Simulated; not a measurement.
# AsH3 (SMILES [AsH3]): B2PLYP/cc-pVTZ

What is the vertical ionisation energy of AsH3 at B2PLYP/cc-pVTZ? 

The results are computed with an electronic-structure code.

35 further runs of the same task are left out: 1 that didn't finish, 34 set aside as unsound or not needed.

**What is known from experiment.**

The values below, all compiled in reference works, refer to gaseous AsH₃ unless AsD₃ is named. The equilibrium As–H distance from microwave and infrared spectroscopy is 1.511 Å, with an equilibrium H–As–H angle of 92.1° [7]; this geometry is the direct counterpart of an optimised structure. Other compiled distances are 152 pm [6] and 1.5192 ± 0.002 Å, the latter being the lower end of a reported range [5]. Other values for the angle are 91.8° [8] and 91.6° [9]. A rotational constant of 3.723 cm⁻¹ is also listed [15], but it is an old value and lies below the usual B₀, near 3.75 cm⁻¹. The dipole moment is given as 0.22 D [13], which agrees with the usual value, and as 0.20 D [14], which is slightly low. The ⁷⁵As quadrupole coupling constant e²Qq is −160.1 ± 0.4 MHz in AsH₃ and −165.9 ± 0.4 MHz in AsD₃ [13]. Both are old values, and later work on AsH₃ gives a magnitude larger by roughly 2 to 3 MHz, well outside the quoted uncertainty.

The fundamentals of AsH₃ are listed as ν₁ = 2116, ν₂ = 905, ν₃ = 2123 and ν₄ = 1003 cm⁻¹ [13]. A second set, from infrared and Raman spectra of the gas, has ν₁ = 2122, ν₂ = 906 and ν₄ = 1005 cm⁻¹ [12]. For ν₁ the lower value is the closer to modern work, while both values of ν₄ are a few cm⁻¹ too high. For AsD₃ the fundamentals are ν₁ = 1523, ν₂ = 660, ν₃ = 1529 and ν₄ = 714 cm⁻¹ [13]. Anharmonicity matters most for the stretches: harmonic frequencies should lie above the observed ones by roughly 90 cm⁻¹ in AsH₃ and by about half as much in AsD₃. Ultraviolet photoelectron spectroscopy gives two sets of energies for ionisation from the 2a₁ orbital, which leaves the ion in its ²A₁ state. The adiabatic values are 9.89 ± 0.01 and 10.06 ± 0.03 eV, and the vertical ones 10.51 ± 0.01 and 10.58 ± 0.02 eV [11]. The adiabatic pair thus differs by 0.17 eV, far more than the stated uncertainties. For the ²E ion state the adiabatic and vertical energies are 11.9 ± 0.1 and 12.9 ± 0.1 eV [11]. The ultraviolet absorption of the neutral molecule has a maximum at 183 nm [10]. The enthalpy of formation from the elements at 298 K is 15.88 kcal/mol [1], also given as 15.9 kcal/mol [2]; at 0 K it is 17.70 kcal/mol [3]. The standard molar entropy at 298.15 K is 222.78 J/(mol K) [4]. The dissociation energy of the H₂As–H bond is listed as 319.2 kJ/mol [10], which is best read as a bond enthalpy near room temperature. A static well depth would be higher by roughly 20 kJ/mol, mainly because zero-point energy is lost when the bond breaks.

Sources

[1] a printed reference work, on standard thermochemical properties of inorganic compounds
[2] a printed reference work, on standard thermodynamic properties of elements and inorganic compounds
[3] a printed reference work, on standard thermochemical data for arsenic and barium compounds
[4] a printed reference work, on thermodynamic functions of common elements and compounds
[5] a printed reference work, on bonding and structure of organoarsenic and organoantimony compounds
[6] a printed reference work, on bonding and hybridisation in main-group hydrides
[7] a printed reference work, on gas-phase structures of small inorganic molecules
[8] a printed reference work, on bond lengths and angles of gas-phase molecules
[9] a printed reference work, on XH stretching frequencies of simple hydrides
[10] a printed reference work, on structure and properties of AH3 type molecules
[11] a printed reference work, on ultraviolet photoelectron ionization energies of small molecules
[12] a printed reference work, on spectroscopy and analysis of organoarsenic and related compounds
[13] a printed reference work, on properties of arsenic, antimony and bismuth trihydrides
[14] a printed reference work, on dipole moments and liquid properties of inorganic substances
[15] a printed reference work, on rotational constants and geometries of four-atomic molecules

This is context; the session makes no direct comparison.

**1. The system as given**

The species is AsH3 (4 atoms), meant as a singlet with charge 0. SMILES: `[AsH3]`. The shape is that of a PBE0-D4/def2-TZVP optimisation.

Bond lengths: As1–H2 1.522 Å, As1–H3 1.522 Å, As1–H4 1.522 Å. Angles: H2–As1–H3 92.0°, H2–As1–H4 92.0°, H3–As1–H4 92.0°.

**2. The energy at B2PLYP/cc-pVTZ**

Contents of molecule.yaml:

```yaml
crystal:
  periodic: [false, false, false]
  atoms:
    - {symbol: As, position_ang: [-0.215800, 0.487600, -0.346000]}
    - {symbol: H, position_ang: [0.349900, 0.630300, 1.059400]}
    - {symbol: H, position_ang: [-1.068000, -0.705500, 0.061100]}
    - {symbol: H, position_ang: [0.933900, -0.412500, -0.774500]}
basis:
  gaussian:
    orbitals: cc-pVTZ
hamiltonian:
  xc: {name: B2PLYP}
correlation:
  frozen_orbitals: {As: 9, H: 0}
accuracy: high
output: {orbitals: {seedname: orbitals}}
```

Run with:

```
dft run molecule.yaml --threads 1 --pin off --max-ram 3480MiB --events-out events.jsonl --progress --plain --runs-dir runs
```

What it wrote:

```text
Warning: RAYON_NUM_THREADS=1 ignored (pool sized by the plan → 1); use --threads N
Functional definition: B2PLYP
  name "B2PLYP"
  parameter a = 0.53
  parameter c = 0.27
  exchange = (1 - a)*b88_x + a*exact_x
  correlation = (1 - c)*lyp_c + c*(mp2_os + mp2_ss)
1362 factors; integrals over basis functions are off by at most 4.0e-9 eV
mean field evaluation 1: about -60878.0223 eV, gradient 6.4e0 eV
mean field evaluation 2: about -60878.0580 eV, gradient 6.4e0 eV
mean field evaluation 4: about -60878.1941 eV, gradient 4.8e-1 eV
mean field evaluation 8: about -60878.1949 eV, gradient 5.5e-3 eV
mean field evaluation 16: about -60878.1949 eV, gradient 3.2e-7 eV
mean field -60878.19487922 eV, -2237.2323970888 hartree, gradient 3.1e-8 eV, S^2 0.000000; 0 other end points of the search recorded, 0 dependent functions left out
9 core orbitals not correlated: weight in the atoms' cores, before any rotation towards them, 1.000 or more for the frozen orbitals, at most 0.000 for the correlated occupied ones
reference -60878.19489943 eV, -2237.2323978315 hartree; 9, 9 occupied and 67, 67 virtual orbitals, 1362 factors
second order -7.74425439 eV of doubles, -0.00000000 eV of singles
Total energy: -60880.28584812 eV, -2237.3092387784 hartree
```

Wall time 6.3 s (1 thread of Intel Xeon Platinum 8175M at 2.50GHz (Skylake/Cascade Lake), shared host); peak memory 0.2 GiB.

**3. The doublet cation, same level**

Contents of input.yaml:

```yaml
crystal:
  periodic: [false, false, false]
  atoms:
    - {symbol: As, position_ang: [-0.215800, 0.487600, -0.346000]}
    - {symbol: H, position_ang: [0.349900, 0.630300, 1.059400]}
    - {symbol: H, position_ang: [-1.068000, -0.705500, 0.061100]}
    - {symbol: H, position_ang: [0.933900, -0.412500, -0.774500]}
basis:
  gaussian:
    orbitals: cc-pVTZ
total_charge: 1
magnetization:
  spin_polarized: true
  initial_magnetization: 1
hamiltonian:
  xc: {name: B2PLYP}
correlation:
  frozen_orbitals: {As: 9, H: 0}
accuracy: high
output: {orbitals: {seedname: orbitals}}
```

Run with:

```
dft run input.yaml --threads 1 --pin off --max-ram 3480MiB --events-out events.jsonl --progress --plain --runs-dir runs
```

What it wrote (excerpt; [...] marks lines left out):

```text
Warning: RAYON_NUM_THREADS=1 ignored (pool sized by the plan → 1); use --threads N
[... 2 set-up lines as earlier in the session ...]
[...]
1362 factors; integrals over basis functions are off by at most 4.0e-9 eV
[...]
mean field -60868.07496705 eV, -2236.8604971760 hartree, gradient 1.2e-8 eV, S^2 0.752962; 0 other end points of the search recorded, 0 dependent functions left out
9 core orbitals not correlated: weight in the atoms' cores, before any rotation towards them, 1.000 or more for the frozen orbitals, at most 0.000 for the correlated occupied ones
reference -60868.07498680 eV, -2236.8604979017 hartree; 9, 8 occupied and 67, 68 virtual orbitals, 1362 factors
second order -6.63074149 eV of doubles, -0.00000000 eV of singles
Total energy: -60869.86528700 eV, -2236.9262902206 hartree
```

Run time: 11 s. Hardware: 1 thread of Intel Xeon Platinum 8175M at 2.50GHz (Skylake/Cascade Lake), shared host; peak memory 0.27 GiB.

**4. Summary of results**

Level: B2PLYP/cc-pVTZ, 9 core orbitals frozen.

```
                                                                quantity           value
                                              singlet AsH3: total energy  -2237.30924 Eh
                         singlet AsH3: HOMO energy (SCF part's orbitals)        -8.78 eV
                         singlet AsH3: LUMO energy (SCF part's orbitals)         1.67 eV
                       singlet AsH3: HOMO–LUMO gap (SCF part's orbitals)        10.45 eV
                                            doublet cation: total energy  -2236.92629 Eh
doublet cation: HOMO energy (SCF part's orbitals) (highest over α and β)       -18.11 eV
 doublet cation: LUMO energy (SCF part's orbitals) (lowest over α and β)       -11.49 eV
                                                    doublet cation: ⟨S²⟩           0.753
                      vertical ionisation energy (to the doublet cation)       10.421 eV
```

**Reading.** Removing an electron at fixed nuclei costs 10.42 eV (1005 kJ/mol). The negative HOMO energy of the first species, 8.78 eV, lies 1.64 eV below that difference.
